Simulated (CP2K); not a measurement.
# BLYP-D3(BJ)/DZVP-MOLOPT-SR-GTH (core potential) run of CF4 (tetrafluoromethane)

What is the energy change on altering one bond length of CF4 (tetrafluoromethane) at BLYP-D3(BJ)/DZVP-MOLOPT-SR-GTH (core potential)? 

The calculation is run with CP2K 2026.2.

2 further runs of the same task are left out: 2 set aside as unsound or not needed.

**What is known from experiment.**

Reference works give the enthalpy of formation of the gas from the elements as −933.03 kJ/mol under standard conditions [1] and as −933.2 kJ/mol [2]; a compiled value for 0 K is −927.9 kJ/mol [3]. The last is the closest to a calculated reaction energy, but it still contains zero-point motion. That of the molecule amounts to roughly 45 kJ/mol and is offset only in part by that of the elements.

The mean static polarisability, from the dielectric constant, is compiled as 4.270 × 10⁻⁴⁰ C² m² J⁻¹ [5]. A compiled polarisability volume of 38.38 × 10⁻²⁵ cm³ [6] is the same quantity in other units, and the two agree. A dielectric measurement also takes in the vibrational polarisation, which is large for the strongly polar C–F bonds, so a purely electronic polarisability at fixed nuclei lies lower.

The compiled proton affinity is 529.3 kJ/mol [4]. X-ray photoelectron spectroscopy of the free molecule gave a C 1s binding energy of 301.8 ± 0.2 eV, a compiled value from work of 1970 [7].

Two values are less secure. The compiled F 1s binding energy, 695.0 ± 0.2 eV by the same technique [7], is an old one and lies somewhat below later determinations. The first ionisation energy is compiled as 16.0 eV [8], but CF₄⁺ dissociates promptly to CF₃⁺ and F, so this figure is unsuitable for comparison with an adiabatic energy.

Sources

[1] a printed reference work, on standard thermodynamic data of inorganic and organic substances
[2] a printed reference work, on thermochemical and physical properties of inorganic compounds
[3] a printed reference work, on standard thermodynamic properties of substances
[4] a printed reference work, on gas-phase proton affinities of small molecules
[5] a printed reference work, on molecular polarisabilities and hyperpolarisabilities of small molecules
[6] a printed reference work, on physical properties of adsorbate gases and vapors
[7] a printed reference work, on core-level binding energies of small gas molecules
[8] a printed reference work, on ionization and energy loss in detector gases

The runs below aren't set against these values.

**1. The structure to begin with**

CF4: 5 atoms, total charge 0, spin state singlet. SMILES: `FC(F)(F)F`. The shape is that of a PBE0-D4/def2-TZVP optimisation.

Bond lengths: F1–C2 1.318 Å, C2–F3 1.318 Å, C2–F4 1.318 Å, C2–F5 1.318 Å. Angles: F1–C2–F3 109.5°, F1–C2–F4 109.5°, F1–C2–F5 109.5°, F3–C2–F4 109.5°, F3–C2–F5 109.5°, F4–C2–F5 109.5°.

**2. A single-point energy at BLYP-D3(BJ)/DZVP-MOLOPT-SR-GTH (core potential)**

qs.inp reads:

```
&GLOBAL
  PROJECT_NAME qs
  RUN_TYPE ENERGY
  PRINT_LEVEL MEDIUM
&END GLOBAL

&FORCE_EVAL
  METHOD Quickstep
  &DFT
    BASIS_SET_FILE_NAME BASIS_MOLOPT
    POTENTIAL_FILE_NAME GTH_POTENTIALS
    # Quickstep
    &QS
      METHOD GPW
      EPS_DEFAULT 1.0E-10
    &END QS
    &MGRID
      CUTOFF 400
      REL_CUTOFF 50
      NGRIDS 4
    &END MGRID
    &POISSON
      PERIODIC NONE
      POISSON_SOLVER MULTIPOLE
    &END POISSON
    &SCF
      SCF_GUESS ATOMIC
      EPS_SCF 1.0E-06
      MAX_SCF 30
      &OT
        MINIMIZER DIIS
        PRECONDITIONER FULL_ALL
      &END OT
      &OUTER_SCF
        EPS_SCF 1.0E-06
        MAX_SCF 10
      &END OUTER_SCF
    &END SCF
    # functional
    &XC
      &XC_FUNCTIONAL BLYP
      &END XC_FUNCTIONAL
      &VDW_POTENTIAL
        POTENTIAL_TYPE PAIR_POTENTIAL
        &PAIR_POTENTIAL
          TYPE DFTD3(BJ)
          PARAMETER_FILE_NAME dftd3.dat
          REFERENCE_FUNCTIONAL BLYP
          R_CUTOFF 15
        &END PAIR_POTENTIAL
      &END VDW_POTENTIAL
    &END XC
    # extra output
    &PRINT
      &MOMENTS
        PERIODIC F
        REFERENCE COM
        MAX_MOMENT 1
      &END MOMENTS
      &MO_CUBES
        NLUMO 5
        NHOMO -1
        WRITE_CUBE F
      &END MO_CUBES
      &HIRSHFELD OFF
      &END HIRSHFELD
    &END PRINT
  &END DFT
  # structure
  &SUBSYS
    # vacuum box
    &CELL
      ABC 9 9 9
      PERIODIC NONE
    &END CELL
    &COORD
      F     -0.850100     0.025300     0.989500
      C      0.010000    -0.014700    -0.008300
      F      1.157500    -0.501300     0.420100
      F     -0.464000    -0.786000    -0.966200
      F      0.196600     1.203000    -0.476700
    &END COORD
    &TOPOLOGY
      &CENTER_COORDINATES
      &END CENTER_COORDINATES
    &END TOPOLOGY
    &KIND F
      BASIS_SET DZVP-MOLOPT-SR-GTH-q7
      POTENTIAL GTH-BLYP-q7
    &END KIND
    &KIND C
      BASIS_SET DZVP-MOLOPT-SR-GTH-q4
      POTENTIAL GTH-BLYP-q4
    &END KIND
  &END SUBSYS
&END FORCE_EVAL
```

Launch:

```sh
$ OMP_NUM_THREADS=1 cp2k.psmp -i qs.inp -o qs.out
```

Output:

```text
CP2K| version string:                                       CP2K version 2026.2
[...]
 GLOBAL| Method name                                                        CP2K
[...]
 GLOBAL| Run type                                                         ENERGY
[...]
 DFT| Spin restricted Kohn-Sham (RKS) calculation                            RKS
 DFT| Multiplicity                                                             1
[...]
 DFT| Charge                                                                   0
[...]
 FUNCTIONAL| BECKE88:
 FUNCTIONAL| LYP:
[...]
 QS| Method:                                                                 GPW
[...]
 QS| Density cutoff [a.u.]:                                                200.0
[...]
 QS| Relative density cutoff [a.u.]:                                        25.0
[...]
                             - Atoms:                                          5
[...]
                             - Spherical basis functions:                     65
[...]
 Number of electrons:                                                         32
[...]
     1 OT DIIS     0.15E+00    0.8     0.21939859       -99.6497882941 -9.96E+01
[...]
     4 OT DIIS     0.15E+00    0.8     0.00000014      -102.6509913470 -2.15E-10
  *** SCF run converged in     4 steps ***
[...]
  Overlap energy of the core charge distribution:               0.00000002149005
  Self energy of the core charge distribution:               -271.91132851355758
  Core Hamiltonian energy:                                     77.11019589793898
  Hartree energy:                                             112.54539270719796
  Exchange-correlation energy:                                -20.39147396008057
  Dispersion energy:                                           -0.00377750000128
  Total energy:                                              -102.65099134701244
[...]
                     Mulliken Population Analysis
 #  Atom  Element  Kind  Atomic population                           Net charge
       1     F        1          7.108897                             -0.108897
       2     C        2          3.563824                              0.436176
       3     F        1          7.108918                             -0.108918
       4     F        1          7.109620                             -0.109620
       5     F        1          7.108741                             -0.108741
 # Total charge                             32.000000                  0.000000
[...]
  Dipole moment [Debye]
    X= -0.6675049E-03 Y=  0.7148465E-03 Z=  0.9989934E-03  Total=      0.0013981
[...]
 WARNING : did not converge in ot_eigensolver
 number of iterations          299  exceeded maximum
 current gradient / target gradient   3.6248342870189139E-005  /    1.0000000000000001E-005
[...]
 HOMO - LUMO gap [eV] :   13.866252
 ENERGY| Total FORCE_EVAL ( QS ) energy [hartree]           -102.650991347012436
[...]
```

Run time: 29 s. Hardware: 1 thread of Arm Neoverse V1, shared host; peak memory 0.74 GiB.

**3. The distorted shape**

qs.inp reads:

```
&GLOBAL
    PROJECT qs
    RUN_TYPE ENERGY
    PRINT_LEVEL MEDIUM
&END GLOBAL

&FORCE_EVAL
    METHOD QS
    &DFT
        BASIS_SET_FILE_NAME BASIS_MOLOPT
        POTENTIAL_FILE_NAME GTH_POTENTIALS
        &QS
            METHOD GPW
            EPS_DEFAULT 1.0E-10
        &END QS
        &MGRID
            CUTOFF 400
            REL_CUTOFF 50
            NGRIDS 4
        &END MGRID
        &POISSON
            PERIODIC NONE
            POISSON_SOLVER MULTIPOLE
        &END POISSON
        &SCF
            SCF_GUESS ATOMIC
            EPS_SCF 1.0E-06
            MAX_SCF 150
            ADDED_MOS 10
            &DIAGONALIZATION
                ALGORITHM STANDARD
            &END DIAGONALIZATION
            &MIXING
                METHOD DIRECT_P_MIXING
                ALPHA 0.4
            &END MIXING
        &END SCF
        &XC
            &XC_FUNCTIONAL BLYP
            &END XC_FUNCTIONAL
            &VDW_POTENTIAL
                POTENTIAL_TYPE PAIR_POTENTIAL
                &PAIR_POTENTIAL
                    TYPE DFTD3(BJ)
                    PARAMETER_FILE_NAME dftd3.dat
                    REFERENCE_FUNCTIONAL BLYP
                    R_CUTOFF 15
                &END PAIR_POTENTIAL
            &END VDW_POTENTIAL
        &END XC
        &PRINT
            &MOMENTS
                PERIODIC F
                REFERENCE COM
                MAX_MOMENT 1
            &END MOMENTS
            &MO ON
                ENERGIES T
                OCCUPATION_NUMBERS T
                NDIGITS 6
                &EACH
                    QS_SCF 0
                &END EACH
                ADD_LAST NUMERIC
            &END MO
            &HIRSHFELD OFF
            &END HIRSHFELD
        &END PRINT
    &END DFT
    &SUBSYS
        &CELL
            ABC 9 9.2 9.2
            PERIODIC NONE
        &END CELL
        &COORD
            UNIT bohr
            F     -1.3377466     0.4850587     2.4129157
            C      0.2876069     0.4094696     0.5273470
            F      2.4560676    -0.5100711     1.3369056
            F     -0.8768329    -1.4853247    -1.8258534
            F      0.6402298     2.7105891    -0.3578007
        &END COORD
        &TOPOLOGY
            &CENTER_COORDINATES
            &END CENTER_COORDINATES
        &END TOPOLOGY
        &KIND F
            BASIS_SET DZVP-MOLOPT-SR-GTH-q7
            POTENTIAL GTH-BLYP-q7
        &END KIND
        &KIND C
            BASIS_SET DZVP-MOLOPT-SR-GTH-q4
            POTENTIAL GTH-BLYP-q4
        &END KIND
    &END SUBSYS
&END FORCE_EVAL
```

Launch:

```sh
$ OMP_NUM_THREADS=1 cp2k.psmp qs.inp > qs.out
```

Output:

```text
CP2K| version string:                                       CP2K version 2026.2
[...]
 GLOBAL| Method name                                                        CP2K
[...]
 GLOBAL| Run type                                                         ENERGY
[...]
 DFT| Spin restricted Kohn-Sham (RKS) calculation                            RKS
 DFT| Multiplicity                                                             1
[...]
 DFT| Charge                                                                   0
[...]
 FUNCTIONAL| BECKE88:
 FUNCTIONAL| LYP:
[...]
 QS| Method:                                                                 GPW
[...]
 QS| Density cutoff [a.u.]:                                                200.0
[...]
 QS| Relative density cutoff [a.u.]:                                        25.0
[...]
                             - Atoms:                                          5
[...]
                             - Spherical basis functions:                     65
[...]
 Number of electrons:                                                         32
[...]
     1 P_Mix/Diag. 0.40E+00    0.8     1.13266569      -102.6416936356 -1.03E+02
[...]
    14 DIIS/Diag.  0.92E-06    0.8     0.00000023      -102.6126815612 -5.85E-12
  *** SCF run converged in    14 steps ***
[...]
  Overlap energy of the core charge distribution:               0.00000001612393
  Self energy of the core charge distribution:               -271.91132851355758
  Core Hamiltonian energy:                                     76.43922036117847
  Hartree energy:                                             113.08564495561444
  Exchange-correlation energy:                                -20.22249703029442
  Dispersion energy:                                           -0.00372135023308
  Total energy:                                              -102.61268156116826
[...]
                     Mulliken Population Analysis
 #  Atom  Element  Kind  Atomic population                           Net charge
       1     F        1          7.063680                             -0.063680
       2     C        2          3.517954                              0.482046
       3     F        1          7.063735                             -0.063735
       4     F        1          7.291015                             -0.291015
       5     F        1          7.063616                             -0.063616
 # Total charge                             32.000000                 -0.000000
[...]
  Dipole moment [Debye]
    X=  0.6296210E+00 Y=  0.1030090E+01 Z=  0.1275268E+01  Total=      1.7560801
 ENERGY| Total FORCE_EVAL ( QS ) energy [hartree]           -102.612681561168259
[...]
```

Run time: 12 s. Hardware: 1 thread of Arm Neoverse V1, shared host; peak memory 0.74 GiB.

**4. What came out**

Level: BLYP-D3(BJ)/DZVP-MOLOPT-SR-GTH (core potential).

```
                                                         quantity          value
                                        first shape: total energy  -102.65099 Eh
                                       first shape: dipole moment         0.00 D
                                         first shape: HOMO energy      -10.34 eV
                                         first shape: LUMO energy        3.52 eV
                                       first shape: HOMO–LUMO gap       13.87 eV
                                   first shape: dispersion energy   -9.92 kJ/mol
                                    distorted shape: total energy  -102.61268 Eh
                                   distorted shape: dipole moment         1.76 D
                                     distorted shape: HOMO energy       -9.15 eV
                                     distorted shape: LUMO energy       -2.85 eV
                                   distorted shape: HOMO–LUMO gap        6.30 eV
                               distorted shape: dispersion energy   -9.77 kJ/mol
energy change with the C2–F4 bond stretched from 1.318 to 1.713 Å       1.042 eV
```

In words: With the C2–F4 bond stretched from 1.318 to 1.713 Å the energy rises by 1.04 eV (101 kJ/mol). The first shape isn't relaxed at this level, so the change isn't measured from a minimum.
